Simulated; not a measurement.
# One shape, several levels: C2H7N (dimethylamine)

We compute a comparison of 6 runs (HF/def2-SVP, B3LYP/6-31G*, PBE0/def2-SVP, SVWN5/cc-pVDZ, B3LYP/6-311+G**, MRCISD+Q(8,8)/6-31+G*) of C2H7N (dimethylamine). 

The calculation is run with an electronic-structure code.

4 further runs of the same task are left out: 1 that didn't finish, 3 set aside as unsound or not needed.

**Experimental background.**

Dimethylamine, (CH₃)₂NH: gas-phase measurements

Q: What are the shape and polarity of the free molecule?
A: A reference work gives a C–N bond length of 1.455 Å and a C–N–C angle of 111.5° [4]. The compiled total dipole moment is 1.03 D [3].

Q: How high is the barrier to inversion at nitrogen?
A: Microwave spectroscopy gives 4.4 ± 1.1 kcal/mol [2]. The uncertainty is a quarter of the barrier, so the value tests a calculation only coarsely.

Q: What are the thermochemical values of the gas?
A: At 298.15 K the compiled enthalpy of formation from the elements is −4.41 kcal/mol, and the standard entropy is 65.24 cal/(mol K) [1].

Q: How strongly are the N–H hydrogen and an added proton bound?
A: The compiled N–H bond dissociation enthalpy is 382.8 ± 8.4 kJ/mol at 298 K [6]. This is an older value, and later work puts it about 13 kJ/mol higher. The compiled proton affinity, for protonation at nitrogen, is 922.6 kJ/mol [7]; it rests on an older scale, and the modern evaluated value is about 7 kJ/mol higher. Zero-point energy lowers both quantities relative to purely electronic energy differences, by roughly 30 to 40 kJ/mol.

Q: What is known of the dimer?
A: In photoionization of neutral clusters, the protonated monomer appears from the dimer at 8.1 eV [5]. This is an ion-yield threshold, not the ionization energy of the single molecule.

Sources

[1] a printed reference work, on physical properties and handling of methylamines
[2] a printed reference work, on pyramidal nitrogen inversion barriers and tunneling splittings
[3] a printed reference work, on electric dipole moments of carbon-containing molecules
[4] a printed reference work, on structures of covalent nitrogen compounds and metal amides
[5] a printed reference work, on photoionization of ammonia and alkylamine clusters
[6] a printed reference work, on bond dissociation energies of polyatomic molecules
[7] a printed reference work, on basicity and complexation of saturated heterocycles

The runs below aren't set against these values.

### 1 The system as given

C2H7N has 10 atoms, charge 0, and is taken as a singlet. SMILES: `CNC`. Geometry: relaxed at PBE0-D4/def2-TZVP.

Bond lengths: C1–N2 1.445 Å, N2–C3 1.445 Å, C1–H4 1.092 Å, C1–H5 1.094 Å, C1–H6 1.104 Å, N2–H7 1.011 Å, C3–H8 1.094 Å, C3–H9 1.092 Å, C3–H10 1.104 Å. Some angles: C1–N2–C3 112.8°, C1–N2–H7 109.8°, C3–N2–H7 109.8°, N2–C1–H4 110.0°, N2–C1–H5 109.4°, N2–C1–H6 114.0°, N2–C3–H8 109.4°, N2–C3–H9 110.0°, N2–C3–H10 114.0°, H4–C1–H5 107.5°.

### 2 Energy and forces at HF/def2-SVP (run 1)

job.yaml

```yaml
crystal:
  periodic: [false, false, false]
  atoms:
    - symbol: C
      position_ang: [-0.856700, 0.407300, -0.748800]
    - symbol: "N"
      position_ang: [-0.459900, -0.174400, 0.512500]
    - symbol: C
      position_ang: [0.945800, -0.503900, 0.558500]
    - symbol: H
      position_ang: [-1.910600, 0.690500, -0.714000]
    - symbol: H
      position_ang: [-0.740700, -0.334800, -1.544500]
    - symbol: H
      position_ang: [-0.268400, 1.295100, -1.038900]
    - symbol: H
      position_ang: [-0.689100, 0.456900, 1.268600]
    - symbol: H
      position_ang: [1.158300, -1.294800, -0.167100]
    - symbol: H
      position_ang: [1.207400, -0.885700, 1.547500]
    - symbol: H
      position_ang: [1.613700, 0.343700, 0.326200]
basis:
  gaussian: {orbitals: def2-SVP}
accuracy: high
output: {forces: true, orbitals: {seedname: orbitals}}
hamiltonian: {xc: hf}
```

Launch:

```
$ dft run job.yaml --threads 1 --pin off --max-ram 2610MiB --events-out events.jsonl --progress --plain --runs-dir runs
```

What it wrote (excerpt; [...] marks lines left out):

```text
Warning: RAYON_NUM_THREADS=1 ignored (pool sized by the plan → 1); use --threads N
Functional definition: HF
  name "HF"
[...]
1945 factors; integrals over basis functions are off by at most 3.5e-9 eV
[...]
mean field -3650.28497767 eV, -134.1454986772 hartree, gradient 9.5e-9 eV, S^2 0.000000; 0 other end points of the search recorded, 0 dependent functions left out
[...]
reference -3650.28497767 eV, -134.1454986772 hartree; 13, 13 occupied and 64, 64 virtual orbitals, 1945 factors
Total energy: -3650.28497767 eV, -134.1454986772 hartree
Atom 0 at    -0.856700     0.407300    -0.748800 Å, force    -0.070309    -0.059866    -0.005548 eV/Å
Atom 1 at    -0.459900    -0.174400     0.512500 Å, force     0.143410     0.440603     0.109251 eV/Å
Atom 2 at     0.945800    -0.503900     0.558500 Å, force    -0.019939    -0.084326     0.035485 eV/Å
Atom 3 at    -1.910600     0.690500    -0.714000 Å, force     0.045460    -0.000613    -0.020959 eV/Å
Atom 4 at    -0.740700    -0.334800    -1.544500 Å, force    -0.028857     0.070329     0.028056 eV/Å
Atom 5 at    -0.268400     1.295100    -1.038900 Å, force    -0.083118    -0.085097     0.057651 eV/Å
Atom 6 at    -0.689100     0.456900     1.268600 Å, force     0.067221    -0.258294    -0.273182 eV/Å
Atom 7 at     1.158300    -1.294800    -0.167100 Å, force     0.021110     0.044202     0.062220 eV/Å
Atom 8 at     1.207400    -0.885700     1.547500 Å, force     0.010314     0.017852    -0.048831 eV/Å
Atom 9 at     1.613700     0.343700     0.326200 Å, force    -0.085292    -0.084791     0.055857 eV/Å
Dipole moment:     0.098415     0.203457     0.006098 e Å
```

Wall time 1.9 s (1 thread of Intel Xeon 6975P-C (Granite Rapids), shared host).

### 3 Energy and gradient at B3LYP/6-31G(d) (spherical functions) (run 2)

in.yaml

```yaml
crystal:
  periodic: [false, false, false]
  atoms:
    - {symbol: C, position_ang: [-0.856700, 0.407300, -0.748800]}
    - {symbol: N, position_ang: [-0.459900, -0.174400, 0.512500]}
    - {symbol: C, position_ang: [0.945800, -0.503900, 0.558500]}
    - {symbol: H, position_ang: [-1.910600, 0.690500, -0.714000]}
    - {symbol: H, position_ang: [-0.740700, -0.334800, -1.544500]}
    - {symbol: H, position_ang: [-0.268400, 1.295100, -1.038900]}
    - {symbol: H, position_ang: [-0.689100, 0.456900, 1.268600]}
    - {symbol: H, position_ang: [1.158300, -1.294800, -0.167100]}
    - {symbol: H, position_ang: [1.207400, -0.885700, 1.547500]}
    - {symbol: H, position_ang: [1.613700, 0.343700, 0.326200]}
basis:
  gaussian:
    orbitals: 6-31G_st_-spherical.json
accuracy: high
hamiltonian:
  xc: {name: B3LYP}
output: {forces: true, orbitals: {seedname: orbitals}}
```

The basis set 6-31G* is read from a file made from the Basis Set Exchange's data (not shown).

Launch:

```
$ dft run in.yaml --threads 1 --pin off --max-ram 2610MiB --events-out events.jsonl --progress --plain --runs-dir runs
```

What it wrote (excerpt; [...] marks lines left out):

```text
Warning: RAYON_NUM_THREADS=1 ignored (pool sized by the plan → 1); use --threads N
Functional definition: B3LYP
  name "B3LYP"
[...]
1410 factors; integrals over basis functions are off by at most 3.5e-9 eV
[...]
mean field -3677.89430401 eV, -135.1601227060 hartree, gradient 2.1e-8 eV, S^2 0.000000; 0 other end points of the search recorded, 0 dependent functions left out
[...]
reference -3677.89433586 eV, -135.1601238766 hartree; 13, 13 occupied and 43, 43 virtual orbitals, 1410 factors
Total energy: -3677.89433586 eV, -135.1601238766 hartree
Atom 0 at    -0.856700     0.407300    -0.748800 Å, force    -0.069695     0.099722    -0.173315 eV/Å
Atom 1 at    -0.459900    -0.174400     0.512500 Å, force    -0.225831    -0.291018     0.108405 eV/Å
Atom 2 at     0.945800    -0.503900     0.558500 Å, force     0.207084    -0.039267     0.031520 eV/Å
Atom 3 at    -1.910600     0.690500    -0.714000 Å, force    -0.118058     0.038541     0.003276 eV/Å
Atom 4 at    -0.740700    -0.334800    -1.544500 Å, force     0.013279    -0.069188    -0.085859 eV/Å
Atom 5 at    -0.268400     1.295100    -1.038900 Å, force     0.050794     0.123822    -0.077065 eV/Å
Atom 6 at    -0.689100     0.456900     1.268600 Å, force    -0.046519     0.167905     0.180775 eV/Å
Atom 7 at     1.158300    -1.294800    -0.167100 Å, force     0.029491    -0.078205    -0.076013 eV/Å
Atom 8 at     1.207400    -0.885700     1.547500 Å, force     0.032901    -0.037104     0.110551 eV/Å
Atom 9 at     1.613700     0.343700     0.326200 Å, force     0.126554     0.084791    -0.022275 eV/Å
Dipole moment:     0.077828     0.187954     0.023680 e Å
```

Wall time 2.7 s (1 thread of Intel Xeon 6975P-C (Granite Rapids), shared host).

### 4 Energy and forces at PBE0/def2-SVP (run 3)

in.yaml: that of step 3 with these lines changed.

```diff
@@ -14,7 +14,5 @@
 basis:
-  gaussian:
-    orbitals: 6-31G_st_-spherical.json
+  gaussian: {orbitals: def2-SVP}
+hamiltonian: {xc: pbe0}
 accuracy: high
-hamiltonian:
-  xc: {name: B3LYP}
 output: {forces: true, orbitals: {seedname: orbitals}}
```

Launch:

```
$ dft run in.yaml --threads 1 --pin off --max-ram 2610MiB --events-out events.jsonl --progress --plain --runs-dir runs
```

What it wrote (excerpt; [...] marks lines left out):

```text
Warning: RAYON_NUM_THREADS=1 ignored (pool sized by the plan → 1); use --threads N
Functional definition: PBE0
  name "PBE0"
[...]
1945 factors; integrals over basis functions are off by at most 3.5e-9 eV
[...]
mean field -3670.73419174 eV, -134.8969934336 hartree, gradient 3.7e-8 eV, S^2 0.000000; 0 other end points of the search recorded, 0 dependent functions left out
[...]
reference -3670.73419410 eV, -134.8969935200 hartree; 13, 13 occupied and 64, 64 virtual orbitals, 1945 factors
Total energy: -3670.73419410 eV, -134.8969935200 hartree
Atom 0 at    -0.856700     0.407300    -0.748800 Å, force     0.105144    -0.174353     0.440079 eV/Å
Atom 1 at    -0.459900    -0.174400     0.512500 Å, force     0.143805    -0.115179    -0.278711 eV/Å
Atom 2 at     0.945800    -0.503900     0.558500 Å, force    -0.469273     0.117032     0.027712 eV/Å
Atom 3 at    -1.910600     0.690500    -0.714000 Å, force    -0.291611     0.084442    -0.026298 eV/Å
Atom 4 at    -0.740700    -0.334800    -1.544500 Å, force     0.012793    -0.170556    -0.245292 eV/Å
Atom 5 at    -0.268400     1.295100    -1.038900 Å, force     0.129181     0.247915    -0.126467 eV/Å
Atom 6 at    -0.689100     0.456900     1.268600 Å, force    -0.063736     0.144744     0.188382 eV/Å
Atom 7 at     1.158300    -1.294800    -0.167100 Å, force     0.101852    -0.216511    -0.182677 eV/Å
Atom 8 at     1.207400    -0.885700     1.547500 Å, force     0.104267    -0.114972     0.258486 eV/Å
Atom 9 at     1.613700     0.343700     0.326200 Å, force     0.227579     0.197438    -0.055213 eV/Å
Dipole moment:     0.075564     0.182743     0.023176 e Å
```

Run time: 3.6 s. Hardware: 1 thread of Intel Xeon 6975P-C (Granite Rapids), shared host.

Runs 4 to 5 aren't shown in full; the table further down has their settings and results.

### 5 A single-point energy at MRCISD+Q(8,8)/6-31+G(d) (Cartesian functions) (run 6)

input.yaml

```yaml
crystal:
  periodic: [false, false, false]
  atoms:
    - symbol: C
      position_ang: [-0.856700, 0.407300, -0.748800]
    - symbol: N
      position_ang: [-0.459900, -0.174400, 0.512500]
    - symbol: C
      position_ang: [0.945800, -0.503900, 0.558500]
    - symbol: H
      position_ang: [-1.910600, 0.690500, -0.714000]
    - symbol: H
      position_ang: [-0.740700, -0.334800, -1.544500]
    - symbol: H
      position_ang: [-0.268400, 1.295100, -1.038900]
    - symbol: H
      position_ang: [-0.689100, 0.456900, 1.268600]
    - symbol: H
      position_ang: [1.158300, -1.294800, -0.167100]
    - symbol: H
      position_ang: [1.207400, -0.885700, 1.547500]
    - symbol: H
      position_ang: [1.613700, 0.343700, 0.326200]
basis:
  gaussian:
    orbitals: 6-31+G_st_.json
magnetization:
  spin_polarized: false
  initial_magnetization: 0
correlation:
  method: fic_mrcisd_q
  active_space: {window: {electrons: 8, orbitals: 8}}
  frozen_orbitals: {C: 1, H: 0, "N": 1}
scf:
  omitted_lower_state_checks: [orbital_swaps]
output: {orbitals: {seedname: orbitals}}
```

The basis set 6-31+G* is read from a file made from the Basis Set Exchange's data (not shown).

Launch:

```
$ dft run input.yaml --threads 1 --pin off --max-ram 2610MiB --events-out events.jsonl --progress --plain --runs-dir runs
```

What it wrote (excerpt; [...] marks lines left out):

```text
Warning: RAYON_NUM_THREADS=1 ignored (pool sized by the plan → 1); use --threads N
Functional definition: HF
  name "HF"
[...]
740 factors; integrals over basis functions are off by at most 5.4e-4 eV
[...]
mean field -3652.91439908 eV, -134.2421281319 hartree, gradient 2.6e-6 eV, S^2 0.000000; 0 other end points of the search recorded, 0 dependent functions left out
reference -3652.91439908 eV, -134.2421281319 hartree; 13, 13 occupied and 58, 58 virtual orbitals, 740 factors
state -3655.83356447 eV, -134.3494054812 hartree
contracted CI cycle   1: correlation 0.00000000 eV, 0.0000000000 hartree, residual 2.98e1 eV
contracted CI cycle   2: correlation -8.78634153 eV, -0.3228920955 hartree, residual 5.14e0 eV
contracted CI cycle   3: correlation -9.08458849 eV, -0.3338524693 hartree, residual 1.10e0 eV
contracted CI cycle   4: correlation -9.09949731 eV, -0.3344003582 hartree, residual 2.63e-1 eV
contracted CI cycle   5: correlation -9.10029728 eV, -0.3344297568 hartree, residual 7.00e-2 eV
contracted CI cycle   6: correlation -9.10035009 eV, -0.3344316975 hartree, residual 2.07e-2 eV
contracted CI cycle   7: correlation -9.10035480 eV, -0.3344318705 hartree, residual 6.08e-3 eV
contracted CI cycle   8: correlation -9.10035522 eV, -0.3344318859 hartree, residual 1.85e-3 eV
state -3655.83356447 eV, -134.3494054812 hartree; corrected -3665.92872643 eV, -134.7203958405 hartree
Total energy: -3665.92872643 eV, -134.7203958405 hartree
Checks for a lower state left out: orbital_swaps
```

Wall time 7.2 s (1 thread of Intel Xeon 6975P-C (Granite Rapids), shared host); peak memory 0.43 GiB.

### 6 Overview of the runs

| run | level | Cartesian functions | task | energy (Eh) | dipole moment (D) | HOMO energy (eV) | LUMO energy (eV) | wall time |
| --- | --- | --- | --- | --- | --- | --- | --- | --- |
| 1 | HF/def2-SVP | no | gradient | -134.145499 | 1.09 | -9.92 | 4.81 | 1.9 s |
| 2 | B3LYP/6-31G* (spherical functions) | no | gradient | -135.160124 | 0.98 | -5.80 | 2.41 | 2.7 s |
| 3 | PBE0/def2-SVP | no | gradient | -134.896994 | 0.96 | -6.15 | 1.91 | 3.6 s |
| 4 | SVWN5/cc-pVDZ | no | gradient | -133.929299 | 0.81 | -4.63 | 0.93 | 2.5 s |
| 5 | B3LYP/6-311+G** | no | gradient | -135.209313 | 1.05 | -6.18 | 0.07 | 6 s |
| 6 | MRCISD+Q(8,8)/6-31+G* (Cartesian functions) | yes | energy | -134.720396 | – | – | – | 7.2 s |

### 7 Results

| quantity | value |
| --- | --- |
| run 6: total energy | -134.72040 Eh |

Over runs 1, 2, 3, 4, 5 the dipole moment (its size) runs from 0.81 D (SVWN5/cc-pVDZ) to 1.09 D (HF/def2-SVP). The two ends differ in method and basis. Over runs 1, 2, 3, 4, 5 the HOMO–LUMO gap runs from 5.56 eV (SVWN5/cc-pVDZ) to 14.73 eV (HF/def2-SVP). Totals of different functionals can't be ranked against each other. All runs together took 24 s, the longest 7.2 s.
